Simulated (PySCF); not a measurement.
# tetrafluoroethene (C2F4): core binding energies at several levels of theory

How much do the core binding energies of tetrafluoroethene (C2F4) (`FC(F)=C(F)F`) depend on the level of theory, and what does each level cost?

The runs use PySCF 2.14.0, with density-fitted response routines of our own; the level of theory stands in each step. All values are computed, except where a source is named. Atoms are numbered from 0 throughout.

**Experimental background.**

Tetrafluoroethylene, C₂F₄: measured energies and geometry of the free molecule

These values for gaseous C₂F₄ come from reference works. Dissociative photoionization gives 0 K onsets of 13.717 ± 0.007 eV for CF₃⁺ + CF, 13.740 ± 0.01 eV for CF⁺ + CF₃ and 14.16 ± 0.04 eV for CF₂⁺ + CF₂ [1]. The first two channels differ only in which fragment carries the charge, so their separation of 0.023 eV is the difference between the ionization energies of CF and CF₃. The 0 K onset for CF⁺ + CF₂ + F is 17.39 ± 0.06 eV [1]. It lies 3.65 eV above that for CF⁺ + CF₃, which corresponds to the energy needed to remove F from CF₃. Loss of F from excited states, giving C₂F₃⁺, sets in at 15.88 ± 0.03 eV [1]; this onset is better taken as an upper limit to the ground-state reaction energy than as that energy itself.

The first ionization potential is 10.12 eV [2], close to the well-known adiabatic value. A vertical energy calculated at the neutral geometry lies higher, because the C=C bond lengthens on ionization.

The C–F bond length from gas electron diffraction is 1.319 Å [5]. The F–C–F angle is given as 112.4° [4] and as 114° [3]; the latter is an older, rounded value, and the former is preferred.

The compiled formation enthalpies are doubtful. They are −155.5 kcal/mol at 298.15 K and −154.68 kcal/mol at 0 K [7], and −650.6 kJ/mol [6], which is the 298.15 K value in other units and not independent support. All are old and not negative enough: the usual room-temperature value is now about −675 kJ/mol.

Sources

[1] a printed reference work, on dissociative photoionization thermochemistry of fluorinated ethenes
[2] a printed reference work, on ionization potentials of molecular species
[3] a printed reference work, on bond angles and electron pair repulsion in molecules
[4] a printed reference work, on molecular geometry and bond angles from electron pair domains
[5] a printed reference work, on gas-phase molecular structures of organic and organometallic molecules
[6] a printed reference work, on thermochemistry of gases and solids in plasma processing
[7] a printed reference work, on thermochemical properties of small carbon compounds

The runs below aren't set against these values.

**1. Starting geometry**

6 atoms, charge 0, multiplicity 1; geometry from: GFN2-xTB. The atoms were then displaced at random by about 0.01 Å, so the start is not that level's minimum.

Bonds of the start (Å): F0–C1 1.31, C1–F2 1.33, C1–C3 1.37, C3–F4 1.31, C3–F5 1.29.

**2. Optimising the geometry at PBE0-D3(BJ)/def2-SVP**

Job settings and geometry (Å):

```
{"job": {"xc": "PBE0", "basis": "def2-SVP", "d3": "d3bj", "grid": 1, "shake": 0.01, "kind": "geom"}, "charge": 0, "multiplicity": 1}
F     -1.587030    -0.622290     0.469950
C     -0.635310    -0.029350    -0.214710
F     -1.069160     0.488510    -1.361980
C      0.664110     0.027920     0.201610
F      1.046710    -0.497270     1.335700
F      1.604850     0.602460    -0.475230
```

Started as:

```console
OMP_NUM_THREADS=1 python probes_run.py task.json out
```

The driver reads the jobs from task.json and runs them one after another.

Log:

```text
step   0  E = -474.69254007  max force = 0.052130
step   1  E = -474.69164481  max force = 0.013070
step   2  E = -474.69398155  max force = 0.009139
step   3  E = -474.69467182  max force = 0.007031
step   4  E = -474.69467548  max force = 0.004735
step   5  E = -474.69486900  max force = 0.001412
step   6  E = -474.69487138  max force = 0.000386
optimisation converged
```

It took 15 s on 1 thread of Arm Neoverse V2, shared host; peak memory 0.36 GiB.

Along the way: (the energy doesn't fall at every step)

```tsv
step	energy from step 0 (eV)	largest force component (eV/Å)
0	0.0000	2.6806
1	0.0244	0.6721
2	-0.0392	0.4699
3	-0.0580	0.3615
4	-0.0581	0.2435
5	-0.0634	0.0726
6	-0.0634	0.0198
```

Distances of close pairs at the start and the end, largest changes first:

```tsv
bond	before (Å)	after (Å)	change (Å)
C1–C3	1.366	1.330	-0.036
C1–F2	1.331	1.309	-0.022
C3–F5	1.294	1.309	+0.015
F0–C1	1.314	1.309	-0.005
C3–F4	1.307	1.309	+0.002
```

The next job starts from the end point, and lists it.

```tsv
at the end point	value
point group (found at 0.08 Å tolerance)	D2h
rotational constants (GHz, main isotopes)	5.537, 3.252, 2.049
dipole moment (D)	0.00
```

**3. X-ray photoelectron lines: SCAN, X2C**

Job settings and geometry (Å):

```
{"job": {"kind": "xps"}, "charge": 0, "multiplicity": 1}
F     -1.719087    -0.363644    -0.096705
C     -0.525173     0.076749    -0.401462
F     -0.469971     0.695095    -1.554028
C      0.533041    -0.087402     0.386524
F      0.478591    -0.705196     1.539207
F      1.726841     0.354027     0.081822
```

With the program's defaults for keys left out, this is: delta-SCF UKS SCAN, pcX-2 on the ionised atom, pcseg-1 elsewhere, spin-free X2C.

Log:

```text
ground state, core basis on atom 0 (F), 115 functions
  cycle   1  E = -475.64553361  |g| = 7.72e-01
  cycle   2  E = -475.42733878  |g| = 1.41e+00
  cycle   3  E = -475.73396541  |g| = 7.27e-02
  cycle   4  E = -475.73460786  |g| = 4.12e-02
  cycle   5  E = -475.73491735  |g| = 1.46e-02
  cycle   6  E = -475.73496221  |g| = 3.53e-03
  cycle   7  E = -475.73496472  |g| = 1.90e-03
  cycle   8  E = -475.73496533  |g| = 1.63e-04
  E(ground) = -475.72658901 Eh
hole in F 1s of atom 0
  cycle   1  E = -449.31164551  |g| = 2.58e+00
  cycle   2  E = -448.98941231  |g| = 2.28e+00
  cycle   3  E = -449.96763668  |g| = 7.38e-01
  cycle   4  E = -450.08243140  |g| = 5.20e-01
  cycle   5  E = -450.18888038  |g| = 8.18e-02
  cycle   6  E = -450.19013835  |g| = 5.92e-02
  cycle   7  E = -450.19127735  |g| = 1.01e-02
  cycle   8  E = -450.19130423  |g| = 4.98e-03
  cycle   9  E = -450.19131366  |g| = 2.33e-03
  cycle  10  E = -450.19131749  |g| = 3.50e-04
  E(ion) = -450.19047874 Eh   <S^2> = 0.7569   hole on atom = 1.000   binding energy = 694.873 eV
ground state, core basis on atom 1 (C), 115 functions
  cycle   1  E = -475.70082410  |g| = 1.08e-01
  cycle   2  E = -475.69792323  |g| = 1.61e-01
  cycle   3  E = -475.70205166  |g| = 1.97e-02
  cycle   4  E = -475.70207415  |g| = 1.51e-02
  cycle   5  E = -475.70212915  |g| = 1.44e-03
  cycle   6  E = -475.70213117  |g| = 5.92e-04
  cycle   7  E = -475.70213020  |g| = 7.46e-05
  E(ground) = -475.69155180 Eh
hole in C 1s of atom 1
  cycle   1  E = -464.26728823  |g| = 1.51e+00
  cycle   2  E = -463.05986373  |g| = 2.29e+00
  cycle   3  E = -464.71599470  |g| = 5.52e-01
  cycle   4  E = -464.77704351  |g| = 3.32e-01
  cycle   5  E = -464.80874283  |g| = 1.08e-01
  cycle   6  E = -464.81377610  |g| = 2.01e-02
  cycle   7  E = -464.81393775  |g| = 1.42e-02
  cycle   8  E = -464.81403549  |g| = 4.54e-03
  cycle   9  E = -464.81406800  |g| = 1.99e-03
  cycle  10  E = -464.81407988  |g| = 6.76e-04
  cycle  11  E = -464.81408153  |g| = 3.68e-04
  E(ion) = -464.80699635 Eh   <S^2> = 0.7926   hole on atom = 1.000   binding energy = 296.184 eV
```

Wall time 6.1 s (1 thread of Arm Neoverse V2, shared host); peak memory 0.36 GiB.

Binding energies by hole, beside the orbital energy of the ground state; the difference holds orbital relaxation and, for a density functional, its self-interaction error:

```tsv
hole	stands for	environment	ΔSCF (eV)	−ε (eV)	⟨S²⟩
F1s on F0	F0, F2, F4, F5	vinylic fluorine	694.87	668.6	0.757
C1s on C1	C1, C3	fully substituted alkene carbon	296.18	278.8	0.793
```

Each hole run stands for the others of its class of like atoms.

**4. X-ray photoelectron lines: B3LYP, X2C**

Same as in step 3 but for these lines:

```diff
@@ -1,2 +1,2 @@
-{"job": {"kind": "xps"}, "charge": 0, "multiplicity": 1}
+{"job": {"kind": "xps", "xc": "B3LYP"}, "charge": 0, "multiplicity": 1}
 F     -1.719087    -0.363644    -0.096705
```

Method: delta-SCF UKS B3LYP, pcX-2 on the ionised atom, pcseg-1 elsewhere, spin-free X2C.

Log:

```text
ground state, core basis on atom 0 (F), 115 functions
  cycle   1  E = -475.74816069  |g| = 8.11e-01
  cycle   2  E = -475.57455584  |g| = 1.33e+00
  cycle   3  E = -475.85425435  |g| = 5.91e-02
  cycle   4  E = -475.85469950  |g| = 2.05e-02
  cycle   5  E = -475.85474686  |g| = 1.16e-02
  cycle   6  E = -475.85477150  |g| = 2.09e-03
  cycle   7  E = -475.85477207  |g| = 5.62e-04
  cycle   8  E = -475.85477146  |g| = 1.57e-04
  E(ground) = -475.85519489 Eh
hole in F 1s of atom 0
  cycle   1  E = -449.44340693  |g| = 2.59e+00
  cycle   2  E = -449.33966434  |g| = 2.17e+00
  cycle   3  E = -450.24264608  |g| = 4.95e-01
  cycle   4  E = -450.27302920  |g| = 3.88e-01
  cycle   5  E = -450.32966705  |g| = 3.45e-02
  cycle   6  E = -450.32994309  |g| = 2.14e-02
  cycle   7  E = -450.33009136  |g| = 4.50e-03
  cycle   8  E = -450.33009665  |g| = 5.56e-04
  cycle   9  E = -450.33009794  |g| = 5.03e-04
  cycle  10  E = -450.33009756  |g| = 1.04e-04
  E(ion) = -450.33052538 Eh   <S^2> = 0.7547   hole on atom = 1.000   binding energy = 694.562 eV
ground state, core basis on atom 1 (C), 115 functions
  cycle   1  E = -475.81453778  |g| = 8.41e-02
  cycle   2  E = -475.81336318  |g| = 1.14e-01
  cycle   3  E = -475.81540232  |g| = 9.68e-03
  cycle   4  E = -475.81541258  |g| = 5.14e-03
  cycle   5  E = -475.81541650  |g| = 6.05e-04
  cycle   6  E = -475.81541734  |g| = 1.60e-04
  E(ground) = -475.81571582 Eh
hole in C 1s of atom 1
  cycle   1  E = -464.38527029  |g| = 1.51e+00
  cycle   2  E = -463.53154698  |g| = 2.09e+00
  cycle   3  E = -464.86312815  |g| = 4.43e-01
  cycle   4  E = -464.90665320  |g| = 2.45e-01
  cycle   5  E = -464.92410531  |g| = 6.86e-02
  cycle   6  E = -464.92607426  |g| = 9.05e-03
  cycle   7  E = -464.92613094  |g| = 2.49e-03
  cycle   8  E = -464.92614833  |g| = 1.35e-03
  cycle   9  E = -464.92615176  |g| = 1.10e-03
  cycle  10  E = -464.92615260  |g| = 2.89e-04
  E(ion) = -464.92641451 Eh   <S^2> = 0.7706   hole on atom = 1.000   binding energy = 296.313 eV
```

Wall time 7.2 s (1 thread of Arm Neoverse V2, shared host); peak memory 0.42 GiB.

Binding energies by hole, beside the orbital energy of the ground state; the difference holds orbital relaxation and, for a density functional, its self-interaction error:

```tsv
hole	stands for	environment	ΔSCF (eV)	−ε (eV)	⟨S²⟩
F1s on F0	F0, F2, F4, F5	vinylic fluorine	694.56	674.0	0.755
C1s on C1	C1, C3	fully substituted alkene carbon	296.31	282.1	0.771
```

Each hole run stands for the others of its class of like atoms.

**5. Core-electron binding energies: PBE0, X2C**

Same as in step 4 but for these lines:

```diff
@@ -1,2 +1,2 @@
-{"job": {"kind": "xps", "xc": "B3LYP"}, "charge": 0, "multiplicity": 1}
+{"job": {"kind": "xps", "xc": "PBE0"}, "charge": 0, "multiplicity": 1}
 F     -1.719087    -0.363644    -0.096705
```

Method: delta-SCF UKS PBE0, pcX-2 on the ionised atom, pcseg-1 elsewhere, spin-free X2C.

Log:

```text
ground state, core basis on atom 0 (F), 115 functions
  cycle   1  E = -475.28667269  |g| = 7.71e-01
  cycle   2  E = -475.16732437  |g| = 1.17e+00
  cycle   3  E = -475.38566844  |g| = 6.23e-02
  cycle   4  E = -475.38618027  |g| = 1.63e-02
  cycle   5  E = -475.38621405  |g| = 8.50e-03
  cycle   6  E = -475.38622554  |g| = 2.02e-03
  cycle   7  E = -475.38622765  |g| = 3.12e-04
  E(ground) = -475.38649521 Eh
hole in F 1s of atom 0
  cycle   1  E = -448.99216718  |g| = 2.59e+00
  cycle   2  E = -449.00697669  |g| = 2.05e+00
  cycle   3  E = -449.81683934  |g| = 4.32e-01
  cycle   4  E = -449.84178605  |g| = 3.26e-01
  cycle   5  E = -449.88152180  |g| = 2.74e-02
  cycle   6  E = -449.88171642  |g| = 1.52e-02
  cycle   7  E = -449.88179337  |g| = 3.64e-03
  cycle   8  E = -449.88179805  |g| = 4.95e-04
  E(ion) = -449.88205633 Eh   <S^2> = 0.7553   hole on atom = 1.000   binding energy = 694.011 eV
ground state, core basis on atom 1 (C), 115 functions
  cycle   1  E = -475.34669918  |g| = 1.01e-01
  cycle   2  E = -475.34554331  |g| = 1.20e-01
  cycle   3  E = -475.34778817  |g| = 1.43e-02
  cycle   4  E = -475.34781636  |g| = 4.56e-03
  cycle   5  E = -475.34781914  |g| = 2.71e-04
  E(ground) = -475.34793756 Eh
hole in C 1s of atom 1
  cycle   1  E = -463.93973542  |g| = 1.51e+00
  cycle   2  E = -463.26350846  |g| = 1.95e+00
  cycle   3  E = -464.42197110  |g| = 4.21e-01
  cycle   4  E = -464.46583430  |g| = 2.05e-01
  cycle   5  E = -464.47806622  |g| = 5.91e-02
  cycle   6  E = -464.47953283  |g| = 8.36e-03
  cycle   7  E = -464.47959921  |g| = 3.24e-03
  cycle   8  E = -464.47963279  |g| = 2.08e-03
  cycle   9  E = -464.47964092  |g| = 1.46e-03
  cycle  10  E = -464.47964410  |g| = 2.67e-04
  E(ion) = -464.47973356 Eh   <S^2> = 0.7796   hole on atom = 1.000   binding energy = 295.739 eV
```

Run time: 6.7 s. Hardware: 1 thread of Arm Neoverse V2, shared host; peak memory 0.42 GiB.

The holes in one table. −ε is the ground-state orbital energy:

```tsv
hole	stands for	environment	ΔSCF (eV)	−ε (eV)	⟨S²⟩
F1s on F0	F0, F2, F4, F5	vinylic fluorine	694.01	676.4	0.755
C1s on C1	C1, C3	fully substituted alkene carbon	295.74	283.5	0.780
```

Each hole run stands for the others of its class of like atoms.

**6. Core holes by ΔSCF: PBE, X2C**

Same as in step 5 but for these lines:

```diff
@@ -1,2 +1,2 @@
-{"job": {"kind": "xps", "xc": "PBE0"}, "charge": 0, "multiplicity": 1}
+{"job": {"kind": "xps", "xc": "PBE"}, "charge": 0, "multiplicity": 1}
 F     -1.719087    -0.363644    -0.096705
```

Level: delta-SCF UKS PBE, pcX-2 on the ionised atom, pcseg-1 elsewhere, spin-free X2C.

Log:

```text
ground state, core basis on atom 0 (F), 115 functions
  cycle   1  E = -475.32238514  |g| = 7.26e-01
  cycle   2  E = -475.06348626  |g| = 1.47e+00
  cycle   3  E = -475.40360725  |g| = 7.70e-02
  cycle   4  E = -475.40422335  |g| = 5.03e-02
  cycle   5  E = -475.40472034  |g| = 1.48e-02
  cycle   6  E = -475.40476662  |g| = 5.98e-03
  cycle   7  E = -475.40477236  |g| = 7.86e-04
  cycle   8  E = -475.40477329  |g| = 1.96e-04
  E(ground) = -475.40512024 Eh
hole in F 1s of atom 0
  cycle   1  E = -449.02267860  |g| = 2.61e+00
  cycle   2  E = -448.29261488  |g| = 2.60e+00
  cycle   3  E = -449.51831742  |g| = 9.58e-01
  cycle   4  E = -449.74260213  |g| = 6.48e-01
  cycle   5  E = -449.91080976  |g| = 1.19e-01
  cycle   6  E = -449.91253123  |g| = 9.59e-02
  cycle   7  E = -449.91574164  |g| = 1.60e-02
  cycle   8  E = -449.91582131  |g| = 6.95e-03
  cycle   9  E = -449.91584306  |g| = 1.61e-03
  cycle  10  E = -449.91584446  |g| = 4.11e-04
  E(ion) = -449.91618789 Eh   <S^2> = 0.7543   hole on atom = 1.000   binding energy = 693.589 eV
ground state, core basis on atom 1 (C), 115 functions
  cycle   1  E = -475.36438085  |g| = 1.11e-01
  cycle   2  E = -475.36119721  |g| = 1.63e-01
  cycle   3  E = -475.36543173  |g| = 2.73e-02
  cycle   4  E = -475.36552011  |g| = 1.36e-02
  cycle   5  E = -475.36555233  |g| = 2.11e-03
  cycle   6  E = -475.36555118  |g| = 6.75e-04
  cycle   7  E = -475.36555055  |g| = 1.12e-04
  E(ground) = -475.36571655 Eh
hole in C 1s of atom 1
  cycle   1  E = -463.98588790  |g| = 1.53e+00
  cycle   2  E = -462.27960358  |g| = 2.59e+00
  cycle   3  E = -464.40590180  |g| = 5.98e-01
  cycle   4  E = -464.46733731  |g| = 4.25e-01
  cycle   5  E = -464.51765106  |g| = 1.30e-01
  cycle   6  E = -464.52450117  |g| = 2.19e-02
  cycle   7  E = -464.52464636  |g| = 1.53e-02
  cycle   8  E = -464.52474060  |g| = 1.51e-03
  cycle   9  E = -464.52474179  |g| = 3.56e-04
  E(ion) = -464.52486643 Eh   <S^2> = 0.7680   hole on atom = 1.000   binding energy = 294.995 eV
```

It took 3.8 s on 1 thread of Arm Neoverse V2, shared host; peak memory 0.42 GiB.

The holes in one table. −ε is the ground-state orbital energy:

```tsv
hole	stands for	environment	ΔSCF (eV)	−ε (eV)	⟨S²⟩
F1s on F0	F0, F2, F4, F5	vinylic fluorine	693.59	662.3	0.754
C1s on C1	C1, C3	fully substituted alkene carbon	294.99	273.8	0.768
```

Each hole run stands for the others of its class of like atoms.

**7. Core holes by ΔSCF: HF, X2C**

Same as in step 6 but for these lines:

```diff
@@ -1,2 +1,2 @@
-{"job": {"kind": "xps", "xc": "PBE"}, "charge": 0, "multiplicity": 1}
+{"job": {"kind": "xps", "xc": "HF"}, "charge": 0, "multiplicity": 1}
 F     -1.719087    -0.363644    -0.096705
```

Method: delta-SCF UKS HF, pcX-2 on the ionised atom, pcseg-1 elsewhere, spin-free X2C.

Log:

```text
ground state, core basis on atom 0 (F), 115 functions
  cycle   1  E = -473.53299568  |g| = 9.37e-01
  cycle   2  E = -473.66083832  |g| = 5.44e-01
  cycle   3  E = -473.71043622  |g| = 8.03e-02
  cycle   4  E = -473.71175574  |g| = 1.95e-02
  cycle   5  E = -473.71190151  |g| = 3.78e-03
  cycle   6  E = -473.71191043  |g| = 7.34e-04
  cycle   7  E = -473.71191073  |g| = 1.43e-04
  E(ground) = -473.71191073 Eh
hole in F 1s of atom 0
  cycle   1  E = -447.31468105  |g| = 2.56e+00
  cycle   2  E = -447.97440701  |g| = 1.16e+00
  cycle   3  E = -448.19330454  |g| = 9.00e-02
  cycle   4  E = -448.19559310  |g| = 2.60e-02
  cycle   5  E = -448.19590698  |g| = 1.26e-02
  cycle   6  E = -448.19602859  |g| = 3.98e-03
  cycle   7  E = -448.19604353  |g| = 1.32e-03
  cycle   8  E = -448.19604647  |g| = 8.87e-04
  cycle   9  E = -448.19604840  |g| = 7.58e-04
  cycle  10  E = -448.19605052  |g| = 6.99e-04
  cycle  11  E = -448.19605444  |g| = 6.27e-04
  cycle  12  E = -448.19606425  |g| = 4.23e-04
  E(ion) = -448.19606425 Eh   <S^2> = 0.7625   hole on atom = 1.000   binding energy = 694.322 eV
ground state, core basis on atom 1 (C), 115 functions
  cycle   1  E = -473.67226159  |g| = 6.99e-02
  cycle   2  E = -473.67288349  |g| = 3.84e-02
  cycle   3  E = -473.67311321  |g| = 5.28e-03
  cycle   4  E = -473.67312403  |g| = 1.22e-03
  cycle   5  E = -473.67312495  |g| = 5.60e-04
  cycle   6  E = -473.67312504  |g| = 9.98e-05
  E(ground) = -473.67312504 Eh
hole in C 1s of atom 1
  cycle   1  E = -462.21987631  |g| = 1.49e+00
  cycle   2  E = -462.51674688  |g| = 9.13e-01
  cycle   3  E = -462.75796118  |g| = 1.60e-01
  cycle   4  E = -462.76854798  |g| = 4.99e-02
  cycle   5  E = -462.77037070  |g| = 2.73e-02
  cycle   6  E = -462.77174333  |g| = 1.82e-02
  cycle   7  E = -462.77276371  |g| = 1.34e-02
  cycle   8  E = -462.77358032  |g| = 9.68e-03
  cycle   9  E = -462.77414623  |g| = 5.19e-03
  cycle  10  E = -462.77427531  |g| = 2.08e-03
  cycle  11  E = -462.77429388  |g| = 9.29e-04
  cycle  12  E = -462.77429688  |g| = 3.84e-04
  E(ion) = -462.77429688 Eh   <S^2> = 0.9195   hole on atom = 1.000   binding energy = 296.572 eV
```

It took 4.6 s on 1 thread of Arm Neoverse V2, shared host; peak memory 0.42 GiB.

The holes in one table. −ε is the ground-state orbital energy:

```tsv
hole	stands for	environment	ΔSCF (eV)	−ε (eV)	⟨S²⟩
F1s on F0	F0, F2, F4, F5	vinylic fluorine	694.32	718.3	0.763
C1s on C1	C1, C3	fully substituted alkene carbon	296.57 (doubtful)	311.7	0.920
```

Each hole run stands for the others of its class of like atoms.

Doubtful: the ion did not converge, its hole moved, or its ⟨S²⟩ is well above 0.75.

**8. Core-electron binding energies: SCAN, X2C**

Same as in step 7 but for these lines:

```diff
@@ -1,2 +1,2 @@
-{"job": {"kind": "xps", "xc": "HF"}, "charge": 0, "multiplicity": 1}
+{"job": {"kind": "xps", "basis": "pcX-1"}, "charge": 0, "multiplicity": 1}
 F     -1.719087    -0.363644    -0.096705
```

With the program's defaults for keys left out, this is: delta-SCF UKS SCAN, pcX-1 on the ionised atom, pcseg-1 elsewhere, spin-free X2C.

Log:

```text
ground state, core basis on atom 0 (F), 94 functions
  cycle   1  E = -475.57822359  |g| = 7.70e-01
  cycle   2  E = -475.36632172  |g| = 1.39e+00
  cycle   3  E = -475.66587627  |g| = 7.05e-02
  cycle   4  E = -475.66667315  |g| = 2.78e-02
  cycle   5  E = -475.66678725  |g| = 1.61e-02
  cycle   6  E = -475.66684849  |g| = 2.56e-03
  cycle   7  E = -475.66684851  |g| = 1.68e-03
  cycle   8  E = -475.66684731  |g| = 2.20e-04
  E(ground) = -475.65824758 Eh
hole in F 1s of atom 0
  cycle   1  E = -449.25286428  |g| = 2.57e+00
  cycle   2  E = -448.93309495  |g| = 2.24e+00
  cycle   3  E = -449.88715257  |g| = 7.44e-01
  cycle   4  E = -450.01589510  |g| = 4.99e-01
  cycle   5  E = -450.11475577  |g| = 8.25e-02
  cycle   6  E = -450.11615521  |g| = 5.55e-02
  cycle   7  E = -450.11716249  |g| = 9.57e-03
  cycle   8  E = -450.11718905  |g| = 4.68e-03
  cycle   9  E = -450.11719748  |g| = 2.01e-03
  cycle  10  E = -450.11719913  |g| = 3.20e-04
  E(ion) = -450.11584140 Eh   <S^2> = 0.7565   hole on atom = 1.000   binding energy = 695.044 eV
ground state, core basis on atom 1 (C), 94 functions
  cycle   1  E = -475.67036376  |g| = 3.82e-02
  cycle   2  E = -475.66987276  |g| = 5.89e-02
  cycle   3  E = -475.67056474  |g| = 1.23e-02
  cycle   4  E = -475.67059944  |g| = 5.19e-03
  cycle   5  E = -475.67060052  |g| = 1.90e-03
  cycle   6  E = -475.67060156  |g| = 2.52e-04
  E(ground) = -475.65988940 Eh
hole in C 1s of atom 1
  cycle   1  E = -464.23449626  |g| = 1.51e+00
  cycle   2  E = -463.07605090  |g| = 2.24e+00
  cycle   3  E = -464.67720803  |g| = 5.60e-01
  cycle   4  E = -464.74398010  |g| = 3.23e-01
  cycle   5  E = -464.77354970  |g| = 1.09e-01
  cycle   6  E = -464.77878136  |g| = 1.98e-02
  cycle   7  E = -464.77894964  |g| = 1.30e-02
  cycle   8  E = -464.77903670  |g| = 4.20e-03
  cycle   9  E = -464.77907531  |g| = 1.76e-03
  cycle  10  E = -464.77908343  |g| = 6.31e-04
  cycle  11  E = -464.77908413  |g| = 4.72e-04
  E(ion) = -464.77190949 Eh   <S^2> = 0.7923   hole on atom = 1.000   binding energy = 296.277 eV
```

Run time: 4.7 s. Hardware: 1 thread of Arm Neoverse V2, shared host; peak memory 0.42 GiB.

Binding energies by hole, beside the orbital energy of the ground state; the difference holds orbital relaxation and, for a density functional, its self-interaction error:

```tsv
hole	stands for	environment	ΔSCF (eV)	−ε (eV)	⟨S²⟩
F1s on F0	F0, F2, F4, F5	vinylic fluorine	695.04	668.3	0.756
C1s on C1	C1, C3	fully substituted alkene carbon	296.28	278.8	0.792
```

Each hole run stands for the others of its class of like atoms.

(Part 1 of 2 ends here.)
